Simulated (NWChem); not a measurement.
**CH3Br (bromomethane): MP4(SDQ)/6-31G(d,p)/LANL2DZ (core potential, Cartesian functions)**

What is the energy difference between two shapes of CH3Br (bromomethane) at MP4(SDQ)/6-31G**/LANL2DZ (core potential, Cartesian functions)? 

The calculation is run with NWChem 7.3.0.

3 further runs of the same task are left out: 3 set aside as unsound or not needed.

**Experimental background.**

Bromomethane is a symmetric top of C₃ᵥ symmetry, in which a polar single bond along the threefold axis joins a methyl group to bromine. The values below are compiled ones from reference works, and serve as a guide rather than as a fine test of a calculation.

The length of the C–Br bond is given as 1.939 Å from spectroscopy [6], as 1.936 Å in an older literature value [7] and as 193 pm [5]. The rotational constant B, perpendicular to the axis, is 9568.19 MHz [12]; the ground-state B₀ of 0.319160 cm⁻¹ [1] is the same result in other units. Its size fits the isotopologue with ⁷⁹Br, whose mass is the one to use in a comparison.

The polarity of the bond shows in the gas-phase dipole moment, listed as 1.82 D [2], 1.822 D [3] and 1.81 D [4]. The mean polarisability is 5.51 × 10⁻²⁴ cm³, an older value [17].

Infrared spectroscopy of the gas gives all six fundamentals. The C–Br stretch ν₃ lies at 611 cm⁻¹, the methyl rock ν₆ at 953.8 cm⁻¹, and the symmetric and degenerate methyl deformations ν₂ and ν₅ at 1305.1 and 1443.1 cm⁻¹ [1]. The symmetric and degenerate C–H stretches, ν₁ and ν₄, are at 2972 and 3056.3 cm⁻¹ [1]. These are observed, anharmonic frequencies: harmonic ones would be higher, by roughly 4 % for the C–H stretches and by only 1 or 2 % for the C–Br stretch.

Breaking the C–Br bond to give CH₃ and Br takes 294 kJ/mol [5]. A static well depth computed without spin-orbit coupling should be larger, for two reasons. The molecule loses roughly 17 kJ/mol of zero-point energy on dissociation, and spin-orbit coupling lowers the free bromine atom by roughly 15 kJ/mol.

The standard enthalpy of formation of the gas is −35.5 kJ/mol in one reference work [10] and −35.4 kJ/mol in another [11]. An older compilation has −8.4 kcal/mol at 298 K, or about −35 kJ/mol, and −4.72 kcal/mol at 0 K [9]. The two temperatures thus differ by 3.7 kcal/mol, and a computed value has to be matched to the right one. By convention the standard state of bromine at 298 K is the liquid, not gaseous Br₂.

The lone pairs on bromine govern the remaining energies. The first ionisation potential is 10.54 eV, a literature value quoted in a reference work [16], and the proton affinity is 664.2 kJ/mol [8]. In the ultraviolet, the A–X absorption is a continuum with its maximum at 49000 cm⁻¹ [1]; this is the top of a broad band, not an adiabatic excitation energy.

Methyl proton shifts of 2.69 ppm [13], 2.7 ppm [14] and, relative to tetramethylsilane, 2.68 ppm [15] are also tabulated. They are probably solution values, and so are doubtful as data for the free molecule.

Sources

[1] a printed reference work, on electronic states and constants of methyl halide molecules
[2] a printed reference work, on dipole moments of bonds and organic groups
[3] a printed reference work, on permittivity and dipole moments of gases
[4] a printed reference work, on selected electric dipole moments of small molecules
[5] a printed reference work, on naming, properties and preparation of alkyl halides
[6] a printed reference work, on bond lengths and angles of small carbon compounds
[7] a printed reference work, on hydrolysis kinetics and structure of acyl halides
[8] a printed reference work, on gas-phase proton affinities of small molecules
[9] a printed reference work, on thermochemical properties of small carbon compounds
[10] a printed reference work, on standard thermodynamic properties of carbon compounds
[11] a printed reference work, on standard thermodynamic properties of chemical substances
[12] a printed reference work, on rotational energy levels of symmetric rotor molecules
[13] a printed reference work, on organic acidities, proton shifts and infrared bands
[14] a printed reference work, on proton NMR shifts, units and azeotrope tables
[15] a printed reference work, on proton NMR chemical shifts and substituent effects
[16] a printed reference work, on ion-molecule reactions of neopentane with additives
[17] a printed reference work, on dielectric and polar properties of organic molecules

The runs below aren't set against these values.

### Step 1. The system as given

CH3Br has 5 atoms, charge 0, and is taken as a singlet. As SMILES, `CBr`. The shape is that of a PBE0-D4/def2-TZVP optimisation.

Bond lengths: C1–Br2 1.933 Å, C1–H3 1.086 Å, C1–H4 1.086 Å, C1–H5 1.086 Å. Angles: Br2–C1–H3 108.0°, Br2–C1–H4 108.0°, Br2–C1–H5 108.0°, H3–C1–H4 110.9°, H3–C1–H5 110.9°, H4–C1–H5 110.9°.

### Step 2. The energy at MP4(SDQ)/6-31G(d,p)/LANL2DZ (core potential, Cartesian functions)

test.nw

```
start test
title "CH3Br"
memory total 2200 mb

geometry units angstrom noautosym nocenter
  zmatrix
    C
    Br 1 r2
    H 1 r3 2 a3
    H 1 r4 3 a4 2 d4
    H 1 r5 4 a5 3 d5
  variables
    r2 1.932518
    r3 1.086124
    a3 107.96889
    r4 1.086087
    a4 110.92702
    d4 118.1162
    r5 1.085947
    a5 110.92842
    d5 -123.76017
  end
end

basis
  * library 6-31G** except Br
  Br library "lanl2dz ecp"
end

ecp
  Br library "lanl2dz ecp"
end

scf
  thresh 1e-06
  maxiter 60
end

tce
  scf
  mbpt4(sdq)
  maxiter 100
end

task tce
```

Run with:

```sh
$ nwchem test.nw > test.out
```

What it wrote:

```text
[...]
  functions       =    38
[...]
  wavefunction    = RHF
[...]
         Total SCF energy =    -52.540511126621
      One-electron energy =   -124.788987210449
      Two-electron energy =     46.630371044977
 Nuclear repulsion energy =     25.618105038850
        Time for solution =      0.4s
[...]
         Wavefunction type : Restricted Hartree-Fock
          No. of electrons :    16
[...]
         Spin multiplicity : singlet
[...]
 Warning: unknown model (tce_tile.F)
[...]
```

It took 1.6 s on 1 thread of Intel Xeon 6975P-C (Granite Rapids), shared host; peak memory 0.17 GiB.

### Step 3. The distorted shape, same level

ch3br.nw

```
start ch3br
title "CH3Br"
memory total 2200 mb
charge 0

geometry units angstroms noautosym nocenter noautoz
C     -0.091438     0.119945     0.081802
Br     1.012877    -1.176614    -0.822126
H      0.545103     0.958683     0.366249
H     -0.481336    -0.347965     0.963800
H     -0.951233     0.395088    -0.588413
end

basis "ao basis" cartesian
* library 6-31G** except Br
Br library "lanl2dz ecp"
end

ecp
Br library "lanl2dz ecp"
end

scf
thresh 1e-06
maxiter 60
end

tce
scf
mbpt4(sdq)
maxiter 100
end

task tce energy
```

Run with:

```sh
$ nwchem ch3br.nw > ch3br.out
```

What it wrote:

```text
[...]
  functions       =    38
[...]
  wavefunction    = RHF
[...]
         Total SCF energy =    -52.538393825097
      One-electron energy =   -124.677261463826
      Two-electron energy =     46.580436817387
 Nuclear repulsion energy =     25.558430821342
        Time for solution =      0.4s
[...]
         Wavefunction type : Restricted Hartree-Fock
          No. of electrons :    16
[...]
         Spin multiplicity : singlet
[...]
 Warning: unknown model (tce_tile.F)
[...]
```

Run time: 1.6 s. Hardware: 1 thread of Intel Xeon 6975P-C (Granite Rapids), shared host; peak memory 0.17 GiB.

### Step 4. What came out

Level: MP4(SDQ)/6-31G**/LANL2DZ (core potential, Cartesian functions).

| quantity | value |
| --- | --- |
| first shape: total energy | -52.74539 Eh |
| first shape: HOMO energy (Hartree–Fock orbitals) | -10.76 eV |
| first shape: LUMO energy (Hartree–Fock orbitals) | 4.49 eV |
| first shape: HOMO–LUMO gap (Hartree–Fock orbitals) | 15.25 eV |
| first shape: correlation energy | -204.9 mEh |
| distorted shape: total energy | -52.74355 Eh |
| distorted shape: HOMO energy (Hartree–Fock orbitals) | -10.74 eV |
| distorted shape: LUMO energy (Hartree–Fock orbitals) | 4.51 eV |
| distorted shape: HOMO–LUMO gap (Hartree–Fock orbitals) | 15.26 eV |
| distorted shape: correlation energy | -205.2 mEh |
| energy change with the atoms displaced | 0.050 eV |

**Reading.** With the atoms displaced the energy rises by 0.05 eV (1.2 kcal/mol). The first shape isn't relaxed at this level, so the change isn't measured from a minimum. Mulliken charges (distorted shape) run from -0.55 on C1 to +0.19 on H3; they depend strongly on the basis.
